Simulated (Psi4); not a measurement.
# CASSCF(6,7)/def2-SVP (density fitting, density fitting for correlation, nat orbs yes, sweep point 5) run of H2Se (hydrogen selenide)

What is the energy change on altering one bond length of H2Se (hydrogen selenide) at CASSCF(6,7)/def2-SVP (density fitting, density fitting for correlation, nat orbs yes, sweep point 5)? 

The calculation is run with Psi4 1.11.

1 further run of the same task is left out (it didn't finish).

**What is known from experiment.**

All values here are for gaseous H₂Se and are taken from reference works.

Infrared spectroscopy gives the three fundamentals of the ground state, X ¹A₁: the symmetric stretch ν₁ at 2344.5 cm⁻¹, the bend ν₂ at 1034.2 cm⁻¹ and the antisymmetric stretch ν₃ at 2357.8 cm⁻¹ [1]. The two stretches are thus only 13.3 cm⁻¹ apart. These are observed transitions, not harmonic wavenumbers. Anharmonicity places the stretches roughly 90 cm⁻¹, and the bend roughly 20 cm⁻¹, below the harmonic values that a static calculation yields.

Infrared and microwave spectroscopy together give the ground-state rotational constants A₀ = 8.1703 cm⁻¹, B₀ = 7.7272 cm⁻¹ and C₀ = 3.9013 cm⁻¹ [1]. They are averaged over the zero-point vibration, which makes C₀ slightly smaller than the constant of the equilibrium geometry. The same techniques give a ground-state H–Se–H angle of 91° [1].

Other compiled structural data agree closely with this angle, at 91.0° [3] and 90.6° [5]. The Se–H bond length is listed as 1.46 Å [3] and as 1.47 Å [4]; the longer figure is an old one, and the usual length is 1.46 Å. The compiled angles and lengths describe the geometry well enough for a general check, but they are not a fine test of a calculated structure.

Ultraviolet absorption shows a diffuse A–X band with its maximum at 1970 Å [1], or about 6.3 eV. This is the position of greatest absorption, not the origin of the electronic transition. Rydberg series in the ultraviolet converge to a first ionisation potential of 9.881 eV [1]. Another compiled value for the first ionisation energy is 9.892 ± 0.005 eV [2], higher by 0.011 eV, or about twice the quoted uncertainty.

For the electric dipole moment, a compiled value of 0.4 D [3] is old and coarse. It is well below the usual value of about 0.63 D and is a poor reference for a calculated moment.

Sources

[1] a printed reference work, on molecular constants of electronic states of triatomic hydrides
[2] a printed reference work, on ionisation energies of gas-phase atoms and small molecules
[3] a printed reference work, on dipole moments and bond data of small molecules
[4] a printed reference work, on XH stretching frequencies of simple hydrides
[5] a printed reference work, on bond lengths and angles of gas-phase molecules

This is context; the session makes no direct comparison.

## (1) The system as given

H2Se has 3 atoms, charge 0, and is taken as a singlet. SMILES: `[SeH2]`. The shape comes from GFN2-xTB, which is rough for such elements, and wasn't checked as a minimum.

Bond lengths: Se1–H2 1.438 Å, Se1–H3 1.438 Å. Angles: H2–Se1–H3 91.2°.

## (2) A single-point energy at CASSCF(6,7)/def2-SVP (density fitting, density fitting for correlation, nat orbs yes, sweep point 5)

Input file input.in:

```
memory 1600 MB

molecule system {
  0 1
  Se     0.549910    -0.269430     0.274820
  H      0.044450     1.070610     0.141020
  H     -0.594360    -0.801190    -0.415830
  symmetry c1
}

set globals {
  basis               def2-SVP
  puream              true
  scf_type            df
  restricted_docc     [15]
  active              [7]
  mcscf_type          df
  mcscf_maxiter       80
  mcscf_r_convergence 0.0001
  mcscf_e_convergence 1e-06
  nat_orbs            true
}

e_tot, wfn = energy("casscf", return_wfn=True)
```

Launch:

```
$ psi4 input.in input.out -n 1
```

input.out, shortened:

```text
[...]
  Running in c1 symmetry.
[...]
  Nuclear repulsion =   25.273568766473524
[...]
  Multiplicity = 1
[...]
  Nalpha       = 18
  Nbeta        = 18
[...]
    Number of basis functions: 42
[...]
   @DF-RHF iter   1: -2400.20191002404226   -2.46988e+00   3.72451e-02 ADIIS/DIIS
[...]
   @DF-RHF iter  10: -2400.70510295824170   -3.18323e-12   2.35117e-09 DIIS
[...]
    Orbital Energies [Eh]
    ---------------------
    Doubly Occupied:
       1A   -460.793777     2A    -60.621465     3A    -54.238190
       4A    -54.237667     5A    -54.236856     6A     -8.903013
       7A     -6.641417     8A     -6.638419     9A     -6.632223
      10A     -2.632244    11A     -2.629802    12A     -2.622881
      13A     -2.619521    14A     -2.618878    15A     -0.931173
      16A     -0.558334    17A     -0.475780    18A     -0.355743
[...]
   @DF-MCSCF Final Energy: -2400.749759684059427
[...]
   ==> Energetics <==
    SCF energy =         -2400.705102958241696
    Total MCSCF energy = -2400.749759684059427
[...]
 Multipole Moments:
 ------------------------------------------------------------------------------------
     Multipole            Electronic (a.u.)      Nuclear  (a.u.)        Total (a.u.)
 ------------------------------------------------------------------------------------
 L = 1.  Multiply by 2.5417464519 to convert [e a0] to [Debye]
 Dipole X            :          1.5625785           -1.9401519           -0.3775735
 Dipole Y            :         -0.6885134            0.8548884            0.1663751
 Dipole Z            :         -0.0000000            0.0000000           -0.0000000
 Magnitude           :                                                    0.4126044
[...]
```

Wall time 6.9 s (1 thread of Intel Xeon 6975P-C (Granite Rapids), shared host); peak memory 0.23 GiB.

## (3) The distorted shape

Input file input.dat:

```
memory 1600 MB

molecule {
  0 1
  Se     0.802656    -0.939492     0.341724
  H      0.044450     1.070610     0.141020
  H     -0.341614    -1.471252    -0.348926
  units angstrom
  symmetry c1
}

set basis def2-SVP
set puream true
set scf_type df
set restricted_docc [15]
set active [7]
set mcscf_type df
set mcscf_maxiter 80
set mcscf_r_convergence 0.0001
set mcscf_e_convergence 1e-06
set nat_orbs true

result = energy('casscf')
```

Launch:

```
$ psi4 input.dat output.dat -n 1
```

output.dat, shortened:

```text
[...]
  Running in c1 symmetry.
[...]
  Nuclear repulsion =   21.048687987480456
[...]
  Multiplicity = 1
[...]
  Nalpha       = 18
  Nbeta        = 18
[...]
    Number of basis functions: 42
[...]
   @DF-RHF iter   1: -2399.98703651540336   -2.62815e+00   3.81174e-02 ADIIS/DIIS
[...]
   @DF-RHF iter  11: -2400.61687302395421    1.36424e-12   3.25211e-09 DIIS
[...]
    Orbital Energies [Eh]
    ---------------------
    Doubly Occupied:
       1A   -460.820952     2A    -60.646842     3A    -54.263975
       4A    -54.262831     5A    -54.261719     6A     -8.926446
       7A     -6.664640     8A     -6.661291     9A     -6.653742
      10A     -2.655673    11A     -2.654135    12A     -2.645816
      13A     -2.641142    14A     -2.640098    15A     -0.899396
      16A     -0.518926    17A     -0.414808    18A     -0.361735
[...]
   @DF-MCSCF Final Energy: -2400.689405500790599
[...]
   ==> Energetics <==
    SCF energy =         -2400.616873023954213
    Total MCSCF energy = -2400.689405500790599
[...]
 Multipole Moments:
 ------------------------------------------------------------------------------------
     Multipole            Electronic (a.u.)      Nuclear  (a.u.)        Total (a.u.)
 ------------------------------------------------------------------------------------
 L = 1.  Multiply by 2.5417464519 to convert [e a0] to [Debye]
 Dipole X            :          1.8891971           -2.2071213           -0.3179242
 Dipole Y            :         -1.6223796            1.5635887           -0.0587909
 Dipole Z            :          0.0000004            0.0000000            0.0000004
 Magnitude           :                                                    0.3233144
[...]
```

It took 8.4 s on 1 thread of Intel Xeon 6975P-C (Granite Rapids), shared host; peak memory 0.23 GiB.

## (4) What came out

Level: CASSCF(6,7)/def2-SVP (density fitting, density fitting for correlation, nat orbs yes, sweep point 5).

| quantity | value |
| --- | --- |
| first shape: total energy | -2400.74976 Eh |
| first shape: dipole moment (correlated density) | 1.05 D |
| distorted shape: total energy | -2400.68941 Eh |
| distorted shape: dipole moment (correlated density) | 0.82 D |
| energy change with the Se1–H2 bond stretched from 1.438 to 2.158 Å | 1.642 eV |

In words: With the Se1–H2 bond stretched from 1.438 to 2.158 Å the energy rises by 1.64 eV (158 kJ/mol). The first shape isn't relaxed at this level, so the change isn't measured from a minimum. 
